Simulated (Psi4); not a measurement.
# CF4 (SMILES FC(F)(F)F) at M06-L/aug-cc-pVDZ

What is the energy change on altering one bond length of CF4 at M06-L/aug-cc-pVDZ? 

Program for the calculation: Psi4 1.11.

4 further runs of the same task are left out: 2 that didn't finish, 2 set aside as unsound or not needed.

**What is known from experiment.**

Reference works give the enthalpy of formation of the gas from the elements as −933.03 kJ/mol under standard conditions [1] and as −933.2 kJ/mol [2]; a compiled value for 0 K is −927.9 kJ/mol [3]. The last is the closest to a calculated reaction energy, but it still contains zero-point motion. That of the molecule amounts to roughly 45 kJ/mol and is offset only in part by that of the elements.

The mean static polarisability, from the dielectric constant, is compiled as 4.270 × 10⁻⁴⁰ C² m² J⁻¹ [5]. A compiled polarisability volume of 38.38 × 10⁻²⁵ cm³ [6] is the same quantity in other units, and the two agree. A dielectric measurement also takes in the vibrational polarisation, which is large for the strongly polar C–F bonds, so a purely electronic polarisability at fixed nuclei lies lower.

The compiled proton affinity is 529.3 kJ/mol [4]. X-ray photoelectron spectroscopy of the free molecule gave a C 1s binding energy of 301.8 ± 0.2 eV, a compiled value from work of 1970 [7].

Two values are less secure. The compiled F 1s binding energy, 695.0 ± 0.2 eV by the same technique [7], is an old one and lies somewhat below later determinations. The first ionisation energy is compiled as 16.0 eV [8], but CF₄⁺ dissociates promptly to CF₃⁺ and F, so this figure is unsuitable for comparison with an adiabatic energy.

Sources

[1] a printed reference work, on standard thermodynamic data of inorganic and organic substances
[2] a printed reference work, on thermochemical and physical properties of inorganic compounds
[3] a printed reference work, on standard thermodynamic properties of substances
[4] a printed reference work, on gas-phase proton affinities of small molecules
[5] a printed reference work, on molecular polarisabilities and hyperpolarisabilities of small molecules
[6] a printed reference work, on physical properties of adsorbate gases and vapors
[7] a printed reference work, on core-level binding energies of small gas molecules
[8] a printed reference work, on ionization and energy loss in detector gases

The runs below aren't set against these values.

## Step 1: The molecule

CF4 has 5 atoms, charge 0, and is taken as a singlet. SMILES: `FC(F)(F)F`. The shape is that of a PBE0-D4/def2-TZVP optimisation.

Bond lengths: F1–C2 1.318 Å, C2–F3 1.318 Å, C2–F4 1.318 Å, C2–F5 1.318 Å. Angles: F1–C2–F3 109.5°, F1–C2–F4 109.5°, F1–C2–F5 109.5°, F3–C2–F4 109.5°, F3–C2–F5 109.5°, F4–C2–F5 109.5°.

## Step 2: Energy and gradient at M06-L/aug-cc-pVDZ

Input file job.json:

```json
{
  "schema_name": "qcschema_input",
  "schema_version": 1,
  "molecule": {
    "schema_name": "qcschema_molecule",
    "schema_version": 2,
    "symbols": ["F", "C", "F", "F", "F"],
    "geometry": [-1.60645618, 0.04781007, 1.869884, 0.01889726, -0.02777897, -0.01568473, 2.18735799, -0.94731971, 0.79387394, -0.87683292, -1.48532473, -1.82585338, 0.37152016, 2.27334053, -0.90083244],
    "molecular_charge": 0,
    "molecular_multiplicity": 1,
    "fix_symmetry": "c1"
  },
  "driver": "gradient",
  "model": {
    "method": "m06-l",
    "basis": "aug-cc-pVDZ"
  },
  "keywords": {
    "puream": true,
    "e_convergence": 1e-09,
    "d_convergence": 1e-08,
    "scf_type": "pk",
    "dft_radial_points": 99,
    "dft_spherical_points": 590,
    "scf_properties": ["LOWDIN_CHARGES", "WIBERG_LOWDIN_INDICES", "DIPOLE"]
  }
}
```

Launch:

```
psi4 --qcschema job.json -n 1 --memory 1600MB
```

stdout:

```text
[...]
  Running in c1 symmetry.
[...]
  Nuclear repulsion =  206.220055342122379
[...]
  Multiplicity = 1
[...]
  Nalpha       = 21
  Nbeta        = 21
[...]
    Number of basis functions: 115
[...]
   @RKS iter   1:  -437.39682494662236   -6.60042e-02   4.99007e-03 DIIS/ADIIS
[...]
   @RKS iter   9:  -437.49054707051232   -6.84395e-11   3.21804e-09 DIIS
[...]
    Orbital Energies [Eh]
    ---------------------
    Doubly Occupied:
       1A    -24.587278     2A    -24.587265     3A    -24.587254
       4A    -24.587238     5A    -10.403962     6A     -1.367605
       7A     -1.258874     8A     -1.258855     9A     -1.258833
      10A     -0.709239    11A     -0.612133    12A     -0.612123
      13A     -0.612116    14A     -0.469308    15A     -0.469303
      16A     -0.445760    17A     -0.445752    18A     -0.445747
      19A     -0.400941    20A     -0.400931    21A     -0.400921
[...]
  @RKS Final Energy:  -437.49054707051232
   => Energetics <=
    Nuclear Repulsion Energy =            206.2200553421223788
    One-Electron Energy =               -1017.2027675082242695
    Two-Electron Energy =                 420.7536876346088093
    DFT Exchange-Correlation Energy =     -47.2615225390192037
    Empirical Dispersion Energy =           0.0000000000000000
    VV10 Nonlocal Energy =                  0.0000000000000000
    Total Energy =                       -437.4905470705123207
[...]
 Multipole Moments:
 ------------------------------------------------------------------------------------
     Multipole            Electronic (a.u.)      Nuclear  (a.u.)        Total (a.u.)
 ------------------------------------------------------------------------------------
 L = 1.  Multiply by 2.5417464519 to convert [e a0] to [Debye]
 Dipole X            :          0.0000053           -0.0000000            0.0000053
 Dipole Y            :          0.0001032            0.0000257            0.0001289
 Dipole Z            :          0.0000705            0.0000129            0.0000833
 Magnitude           :                                                    0.0001536
[...]
  -Total Gradient:
     Atom            X                  Y                   Z
    ------   -----------------  -----------------  -----------------
       1        0.007865692717    -0.000425383765    -0.009179932514
       2        0.000000568319     0.000048306150     0.000023591696
       3       -0.010514577267     0.004419642315    -0.003966672421
       4        0.004325850347     0.006982546076     0.008804961238
       5       -0.001739951297    -0.011139816034     0.004251131224
[...]
```

The result, in JSON:

```text
{
 "driver": "gradient",
 "model": {
  "method": "m06-l",
  "basis": "aug-cc-pVDZ"
 },
 "success": true,
 "return_result": [0.007865692716760908, -0.00042538376520257284, -0.00917993251410143, 5.683186997962816e-07, 4.830615046933462e-05, 2.3591695694728833e-05, -0.010514577267342062, 0.004419642315480143, -0.003966672421298528, 0.0043258503471056975, 0.006982546075686602, 0.008804961237940334, -0.0017399512970740702, -0.01113981603399894, 0.004251131223772797],
 "properties": {
  "calcinfo_nbasis": 115,
  "calcinfo_nmo": 115,
  "calcinfo_nalpha": 21,
  "calcinfo_nbeta": 21,
  "calcinfo_natom": 5,
  "nuclear_repulsion_energy": 206.22005534212238,
  "return_energy": -437.4905470705123,
  "return_gradient": [0.007865692716760908, -0.00042538376520257284, -0.00917993251410143, 5.683186997962816e-07, 4.830615046933462e-05, 2.3591695694728833e-05, -0.010514577267342062, 0.004419642315480143, -0.003966672421298528, 0.0043258503471056975, 0.006982546075686602, 0.008804961237940334, -0.0017399512970740702, -0.01113981603399894, 0.004251131223772797],
  "scf_one_electron_energy": -1017.2027675082243,
  "scf_two_electron_energy": 420.7536876346088,
  "scf_xc_energy": -47.261522539019204,
  "scf_dipole_moment": [5.306899754253802e-06, 0.00012889159037324238, 8.332340242384051e-05],
  "scf_total_energy": -437.4905470705123,
  "scf_total_gradient": [0.007865692716760908, -0.00042538376520257284, -0.00917993251410143, 5.683186997962816e-07, 4.830615046933462e-05, 2.3591695694728833e-05, -0.010514577267342062, 0.004419642315480143, -0.003966672421298528, 0.0043258503471056975, 0.006982546075686602, 0.008804961237940334, -0.0017399512970740702, -0.01113981603399894, 0.004251131223772797],
  "scf_iterations": 9
 }
}
```

Run time: 55 s. Hardware: 1 thread of AMD EPYC 7R43 (Zen 3), shared host; peak memory 0.69 GiB.

## Step 3: The distorted shape: the energy at M06-L/aug-cc-pVDZ

Input file run.py:

```python
import psi4

psi4.set_memory('1600 MB')
psi4.set_num_threads(1)
psi4.core.set_output_file('cf4.out', False)

molecule = psi4.geometry("""
0 1
F
C 1 1.317944
F 2 1.317977 1 109.46999
F 2 1.7134 1 109.46897 3 119.99482
F 2 1.317957 1 109.47675 3 -120.00519
symmetry c1
no_reorient
no_com
""")

psi4.set_options({
    'basis': 'aug-cc-pVDZ',
    'puream': True,
    'e_convergence': 1e-09,
    'd_convergence': 1e-08,
    'scf_type': 'pk',
    'dft_radial_points': 99,
    'dft_spherical_points': 590,
})

e_tot, wfn = psi4.energy("m06-l", return_wfn=True)
psi4.oeprop(wfn, "QUADRUPOLE", "WIBERG_LOWDIN_INDICES", "LOWDIN_CHARGES", title="M06-L")
print('E =', round(e_tot, 9))
for k, v in sorted(psi4.core.scalar_variables().items()):
    print(f'{k:45s} {v:18.10f}')
```

Launch:

```
python run.py
```

cf4.out:

```text
[...]
  Running in c1 symmetry.
[...]
  Nuclear repulsion =  193.204258068786714
[...]
  Multiplicity = 1
[...]
  Nalpha       = 21
  Nbeta        = 21
[...]
    Number of basis functions: 115
[...]
   @RKS iter   1:  -437.32779047889528   -3.24574e-01   5.19550e-03 ADIIS/DIIS
[...]
   @RKS iter  11:  -437.44010417714918   -4.66116e-12   6.10425e-09 DIIS
[...]
    Orbital Energies [Eh]
    ---------------------
    Doubly Occupied:
       1A    -24.621843     2A    -24.621838     3A    -24.621808
       4A    -24.528342     5A    -10.425208     6A     -1.369682
       7A     -1.283957     8A     -1.283931     9A     -1.133273
      10A     -0.724823    11A     -0.623022    12A     -0.623012
      13A     -0.578746    14A     -0.484695    15A     -0.484690
      16A     -0.450576    17A     -0.450565    18A     -0.426589
      19A     -0.413902    20A     -0.357495    21A     -0.357494
[...]
  @RKS Final Energy:  -437.44010417714918
   => Energetics <=
    Nuclear Repulsion Energy =            193.2042580687867144
    One-Electron Energy =                -991.2833417035135426
    Two-Electron Energy =                 407.7153152864453887
    DFT Exchange-Correlation Energy =     -47.0763358288676841
    Empirical Dispersion Energy =           0.0000000000000000
    VV10 Nonlocal Energy =                  0.0000000000000000
    Total Energy =                       -437.4401041771491805
[...]
 Multipole Moments:
 ------------------------------------------------------------------------------------
     Multipole            Electronic (a.u.)      Nuclear  (a.u.)        Total (a.u.)
 ------------------------------------------------------------------------------------
 L = 1.  Multiply by 2.5417464519 to convert [e a0] to [Debye]
 Dipole X            :         -0.5087683           -0.0415616           -0.5503300
 Dipole Y            :         -0.2935551           -0.0239732           -0.3175282
 Dipole Z            :         -0.2077039           -0.0169641           -0.2246680
 Magnitude           :                                                    0.6739161
 L = 2.  Multiply by 1.3450342976 to convert [e a0^2] to [Debye ang]
 Quadrupole XX       :       -119.2640187           99.4032844          -19.8607343
 Quadrupole XY       :        -15.1318488           14.4107615           -0.7210873
[...]
```

The script printed:

```text
E = -437.440104177
CURRENT ENERGY                                   -437.4401041771
CURRENT REFERENCE ENERGY                         -437.4401041771
DD SOLVATION ENERGY                                 0.0000000000
DFT FUNCTIONAL TOTAL ENERGY                      -437.4401041771
DFT TOTAL ENERGY                                 -437.4401041771
DFT VV10 ENERGY                                     0.0000000000
DFT XC ENERGY                                     -47.0763358289
GRID ELECTRONS ALPHA                               20.9999999230
GRID ELECTRONS BETA                                20.9999999230
GRID ELECTRONS TOTAL                               41.9999998460
NUCLEAR REPULSION ENERGY                          193.2042580688
ONE-ELECTRON ENERGY                              -991.2833417035
PCM POLARIZATION ENERGY                             0.0000000000
PE ENERGY                                           0.0000000000
SCF ITERATION ENERGY                             -437.4401041771
SCF ITERATIONS                                     11.0000000000
SCF TOTAL ENERGY                                 -437.4401041771
TWO-ELECTRON ENERGY                               407.7153152864
XC GRID RADIAL POINTS                              99.0000000000
XC GRID SPHERICAL POINTS                          590.0000000000
XC GRID TOTAL POINTS                           284522.0000000000
```

Wall time 44 s (1 thread of AMD EPYC 7R43 (Zen 3), shared host); peak memory 0.69 GiB.

## Step 4: Outcome

At M06-L/aug-cc-pVDZ:

```
                                                         quantity          value
                                        first shape: total energy  -437.49055 Eh
                                       first shape: dipole moment         0.00 D
                                         first shape: HOMO energy      -10.91 eV
                                         first shape: LUMO energy        0.15 eV
                                       first shape: HOMO–LUMO gap       11.06 eV
                            first shape: largest force on an atom     0.622 eV/Å
                                    distorted shape: total energy  -437.44010 Eh
                                   distorted shape: dipole moment         1.71 D
                                     distorted shape: HOMO energy       -9.73 eV
                                     distorted shape: LUMO energy       -2.83 eV
                                   distorted shape: HOMO–LUMO gap        6.90 eV
energy change with the C2–F4 bond stretched from 1.318 to 1.713 Å       1.373 eV
```

**Reading.** With the C2–F4 bond stretched from 1.318 to 1.713 Å the energy rises by 1.37 eV (132 kJ/mol). The first shape isn't relaxed at this level, so the change isn't measured from a minimum. The largest force (first shape) is 0.62 eV/Å: the shape isn't a stationary point for this species at this level.
